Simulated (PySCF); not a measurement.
# PBE0/aug-cc-pVTZ run of Cl2 (SMILES ClCl)

Aim: the energy change on altering one bond length of Cl2 at PBE0/aug-cc-pVTZ, from 2 runs. Input form: a Python script.

The calculation is run with PySCF 2.14.0.

2 further runs of the same task are left out: 2 set aside as unsound or not needed. Runs told in other sessions of the task aren't counted.

**Experimental background.**

Molecular chlorine, $\mathrm{Cl_2}$: measured properties

Chlorine is a diatomic gas under ordinary conditions. The values below are compiled ones from reference works and describe the gaseous molecule.

Spectroscopy gives an equilibrium bond length of $0.1989\ \mathrm{nm}$ [7]. Another compilation has $1.99\ \text{Å}$ [2], and an old value from band spectra is $1.98\ \text{Å}$ [8]. The harmonic constant of the stretching vibration is listed as $559.7\ \mathrm{cm^{-1}}$ [2]. An older spectroscopic value of $564.9\ \mathrm{cm^{-1}}$ [7] is doubtful, since it lies above the usual harmonic constant of about $560\ \mathrm{cm^{-1}}$, and the observed fundamental is lower still.

The spectroscopic dissociation energy $D_0$ is $2.481\ \mathrm{eV}$ [7]. The bond dissociation energy at $298\ \mathrm{K}$, from thermochemical data, is $58.2\ \mathrm{kcal/mol}$ [5], or about $2.5\ \mathrm{eV}$; the same figure is also tabulated simply as the bond energy [6]. The value at $298\ \mathrm{K}$ is expected to exceed $D_0$ by about $0.04\ \mathrm{eV}$, because it includes the thermal enthalpy of the atoms and the molecule. A static calculation without spin-orbit coupling should give a well deeper than $D_0$ by roughly $0.1\ \mathrm{eV}$, about one third of it from zero-point energy and the rest from the spin-orbit lowering of the two free atoms.

The first ionization energy is given as $11.48 \pm 0.01\ \mathrm{eV}$ [1] and as $11.50\ \mathrm{eV}$ [2]. For the electron affinity there are two older values, $2.44\ \mathrm{eV}$ [13] and $2.5\ \mathrm{eV}$ [12]. Both are close to the accepted adiabatic affinity of about $2.4\ \mathrm{eV}$; the vertical affinity is much smaller, as the bond lengthens considerably in the anion.

The mean polarizability volume is $4.50\ \text{Å}^3$ from molar refraction [11]. Other compiled values are $4.6 \times 10^{-30}\ \mathrm{m^3}$ [10] and an older $46.1 \times 10^{-25}\ \mathrm{cm^3}$ [9], which agree with each other at about $4.6\ \text{Å}^3$.

The molar heat capacity of the gas at constant pressure is $34.13\ \mathrm{J\,K^{-1}\,mol^{-1}}$ at $288.15\ \mathrm{K}$ and $1\ \mathrm{atm}$ [4]. At constant volume it is $6.01\ \mathrm{cal\,K^{-1}\,mol^{-1}}$ at room temperature [3], slightly below the usual value of roughly $6.1$ in the same unit.

Sources

[1] a printed reference work, on ionization potentials of molecular species
[2] a printed reference work, on atomic polarizabilities and spectroscopic constants of diatomic molecules
[3] a printed reference work, on kinetic theory and specific heats of gases
[4] a printed reference work, on heat capacities of gases and energy equipartition
[5] a printed reference work, on bond dissociation energies of gaseous molecules
[6] a printed reference work, on lone pairs, electronegativity and diatomic bond energies
[7] a printed reference work, on molecular spectroscopy data for small molecules
[8] a printed reference work, on interatomic potentials and constants of diatomic molecules
[9] a printed reference work, on high-pressure gas chromatography with supercritical mobile phases
[10] a printed reference work, on induced dipole interactions and molecular polarizabilities
[11] a printed reference work, on dipole moments and polarizabilities of small molecules
[12] a printed reference work, on ionization and excitation processes in gas plasmas
[13] a printed reference work, on molecular dipole moments, polarizabilities and electron affinities

The runs below aren't set against these values.

### 1 Starting point

The species is Cl2 (2 atoms), meant as a singlet with charge 0. SMILES: `ClCl`. The shape is that of a GFN2-xTB optimisation.

Bond lengths: Cl1–Cl2 2.016 Å.

### 2 The energy at PBE0/aug-cc-pVTZ

File run.py:

```python
from pyscf import gto, dft

mol = gto.M(
    atom='''
Cl   0.859850  -0.286310   0.440860
Cl  -0.859850   0.286310  -0.440860
''',
    max_memory=1860,
    verbose=3,
    basis='aug-cc-pvtz',
    charge=0,
)

mf = dft.RKS(mol)
mf.xc = 'pbe0'
mf.conv_tol = 1e-10
mf.grids.level = 5
mf.kernel()
if not mf.converged:
    mf = mf.newton().run(mf.mo_coeff, mf.mo_occ)

energy = mf.e_tot
print('Final energy', energy)
```

Run with:

```sh
$ OMP_NUM_THREADS=1 python run.py
```

Output:

```text
converged SCF energy = -920.103974968472
Final energy -920.1039749684719
```

It took 7.5 s on 1 thread of Intel Xeon Platinum 8259CL at 2.50GHz (Skylake/Cascade Lake), shared host; peak memory 0.47 GiB.

### 3 The distorted shape

File calc.py:

```python
from pyscf import gto, dft

mol = gto.M(
    atom='''
Cl       1.117844      -0.372216       0.573138
Cl      -0.859850       0.286310      -0.440860
''',
    spin=0,
    charge=0,
    basis='aug-cc-pvtz',
    max_memory=1860,
    verbose=3,
)

ks = dft.RKS(mol)
ks.xc = 'pbe0'
ks.conv_tol = 1e-10
ks.grids.level = 5
ks.kernel()
if not ks.converged:
    ks = ks.newton().run(ks.mo_coeff, ks.mo_occ)

etot = ks.e_tot
print('E = %.10f Eh' % etot)
```

Run with:

```sh
$ OMP_NUM_THREADS=1 python calc.py
```

Output:

```text
converged SCF energy = -920.078301747349
E = -920.0783017473 Eh
```

Run time: 7.2 s. Hardware: 1 thread of Intel Xeon Platinum 8259CL at 2.50GHz (Skylake/Cascade Lake), shared host; peak memory 0.47 GiB.

### 4 Results

At PBE0/aug-cc-pVTZ:

| quantity | value |
| --- | --- |
| first shape: total energy | -920.10397 Eh |
| first shape: dipole moment | 0.00 D |
| first shape: HOMO energy | -8.80 eV |
| first shape: LUMO energy | -3.38 eV |
| first shape: HOMO–LUMO gap | 5.42 eV |
| distorted shape: total energy | -920.07830 Eh |
| distorted shape: dipole moment | 0.00 D |
| distorted shape: HOMO energy | -9.35 eV |
| distorted shape: LUMO energy | -5.46 eV |
| distorted shape: HOMO–LUMO gap | 3.89 eV |
| energy change with the Cl1–Cl2 bond stretched from 2.016 to 2.318 Å | 0.699 eV |

With the Cl1–Cl2 bond stretched from 2.016 to 2.318 Å the energy rises by 0.70 eV (67.4 kJ/mol). The first shape isn't relaxed at this level, so the change isn't measured from a minimum.
